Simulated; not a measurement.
# C4H6: energies up the ladder

The task, for C4H6: energies up the ladder.

Program: an electronic-structure code. Level of theory: the levels named in each step. These are calculated values, not measurements.

### 1 The structure to begin with

Bond lengths: C1–C2 1.329 Å, C2–C3 1.447 Å, C3–C4 1.329 Å, C1–H5 1.077 Å, C1–H6 1.078 Å, C2–H7 1.083 Å, C3–H8 1.083 Å, C4–H9 1.076 Å, C4–H10 1.078 Å. Angles: C1–C2–C3 123.6°, C1–C2–H7 120.3°, C3–C2–H7 116.1°, C2–C1–H5 122.2°, C2–C1–H6 121.5°, H5–C1–H6 116.4°, C2–C3–C4 123.6°, C2–C3–H8 116.1°, C4–C3–H8 120.3°, C3–C4–H9 122.2°, C3–C4–H10 121.5°, H9–C4–H10 116.4°.

Structure file:

```xyz
10

C     1.8312   -0.0201    0.0032
C     0.5717   -0.4336    0.0924
C    -0.5718    0.4348   -0.0865
C    -1.8312    0.0191   -0.0083
H     2.6645   -0.6880    0.1390
H     2.0722    1.0085   -0.2113
H     0.3515   -1.4713    0.3084
H    -0.3515    1.4740   -0.2955
H    -2.6644    0.6862   -0.1475
H    -2.0722   -1.0112    0.1984
```

### 2 A rough first relaxation, PBE-D4/def2-SVP

Contents of input.yaml:

```yaml
crystal:
  periodic: [false, false, false]
  atoms:
    - { symbol: C, position_ang: [1.83115, -0.02012, 0.00315] }
    - { symbol: C, position_ang: [0.57175, -0.43358, 0.09241] }
    - { symbol: C, position_ang: [-0.57176, 0.43479, -0.08651] }
    - { symbol: C, position_ang: [-1.83115, 0.01906, -0.00833] }
    - { symbol: H, position_ang: [2.66446, -0.68796, 0.13897] }
    - { symbol: H, position_ang: [2.07217, 1.00854, -0.21128] }
    - { symbol: H, position_ang: [0.35153, -1.47133, 0.30835] }
    - { symbol: H, position_ang: [-0.35154, 1.47396, -0.29549] }
    - { symbol: H, position_ang: [-2.66445, 0.68621, -0.14749] }
    - { symbol: H, position_ang: [-2.07216, -1.01117, 0.19843] }
basis:
  gaussian: { orbitals: def2-SVP }
hamiltonian:
  xc: pbe
  dispersion: d4
relax:
  f_tol: 0.03
  max_steps: 200
```

The run is started by

```console
$ dft run input.yaml --threads 4 --pin off --max-ram 10240MiB --backend cpu --events-out ev --progress --plain --runs-dir out
```

Further steps of the session: Relaxation, PBE0-D4/def2-TZVPP; Frequencies, PBE0-D4/def2-TZVPP; Single point, PBE-D4/def2-TZVPP; Single point, r2SCAN-D4/def2-TZVPP; Single point, B3LYP-D4/def2-TZVPP; Single point, wB97M-V/def2-TZVPP; Single point, B2PLYP/def2-TZVPP; Single point, LDA/def2-TZVPP; Single point, PBE0-D4/def2-SVP; Single point, PBE-D4/def2-SVP; Single point, CCSD(T)/def2-TZVPP; Single point, MP2/def2-QZVPP.

Q: Predict the outcome of this session. Wanted: C1–C2 at PBE0-D4/def2-TZVPP; C2–C3 at PBE0-D4/def2-TZVPP; C3–C4 at PBE0-D4/def2-TZVPP; frequencies at PBE0-D4/def2-TZVPP; energy at CCSD(T)/CBS.

**Answer**, as computed:

```
                         quantity             value
      C1–C2 at PBE0-D4/def2-TZVPP           1.332 Å
      C2–C3 at PBE0-D4/def2-TZVPP           1.449 Å
      C3–C4 at PBE0-D4/def2-TZVPP           1.332 Å
frequencies at PBE0-D4/def2-TZVPP  174 to 3249 cm⁻¹
            energy at CCSD(T)/CBS      -4238.933 eV
```

In words: No mode is imaginary, so the geometry is a minimum. These totals serve in differences with atoms or fragments at the same level; alone they don't rank the methods.

**Sources of the measured values.**

Free 1,3-butadiene, $\mathrm{C_4H_6}$: reference values for the gas

Q: How long is the central C–C bond?
A: A compiled value for the s-trans conformer is $1.467$ Å [4]. Another compilation gives $1.47$ Å for this $sp^2$–$sp^2$ single bond [3], the same within rounding.

Q: What is the enthalpy of formation?
A: For the ideal gas at $298$ K, one reference work gives $108.8$ kJ/mol [1]. Another gives $112$ kJ/mol for the gas [2], an older figure that lies slightly above newer compilations. A calculation that goes through atomisation must first lower the static atomisation energy by the molecule's zero-point energy, roughly $2.3$ eV.

Q: How much heat does combustion release?
A: The compiled reaction enthalpy is $-2541.5$ kJ/mol for the gas burning to carbon dioxide and liquid water [7]. If the water is instead computed as vapour, the result is less negative by roughly $44$ kJ per mole of water, with three moles formed.

Q: What energy removes the first electron?
A: Compiled adiabatic ionisation energies from photoelectron spectroscopy are $9.06$, $9.07$ and $9.08$ eV, the first of them assigned to the $1b_g$ $\pi$ orbital [5]. They correspond to a cation relaxed to its own geometry, not to a vertical transition.

Q: Does the molecule bind an extra electron?
A: No. The compiled electron affinity is $-0.65$ eV, and the anion is unbound [6]. A bound-state calculation with very diffuse functions may therefore drift towards the neutral molecule plus a free electron.

Sources

[1] a printed reference work, on hydrocarbon photochemistry in outer planet atmospheres
[2] a printed reference work, on standard thermodynamic data of inorganic and organic substances
[3] a printed reference work, on stability and bond lengths of conjugated dienes
[4] a printed reference work, on semiempirical molecular orbital calculations of molecular geometries
[5] a printed reference work, on photoelectron ionization energies of small organic molecules
[6] a printed reference work, on ionization energies and electron affinities of organic molecules
[7] a printed reference work, on combustion and vaporisation enthalpies of simple compounds

Run times: 13 of the runs behind this (inputs of 10 atoms) took 0.98 s to 3.4 min of wall time each (median 6.3 s), on 4 threads of Intel Xeon at 2.5 GHz (Skylake/Cascade Lake). Among them: PBE-D4/def2-SVP single point, 0.98 s; LDA/def2-TZVPP single point, 1.5 s; B3LYP-D4/def2-TZVPP single point, 2.8 s; wB97M-V/def2-TZVPP single point, 7 s; PBE0-D4/def2-TZVPP relaxation, 27 s; PBE0-D4/def2-TZVPP vibrational analysis, 3.4 min. This isn't a like-for-like benchmark. The hosts were shared, so the times are rough. The program was a development build.
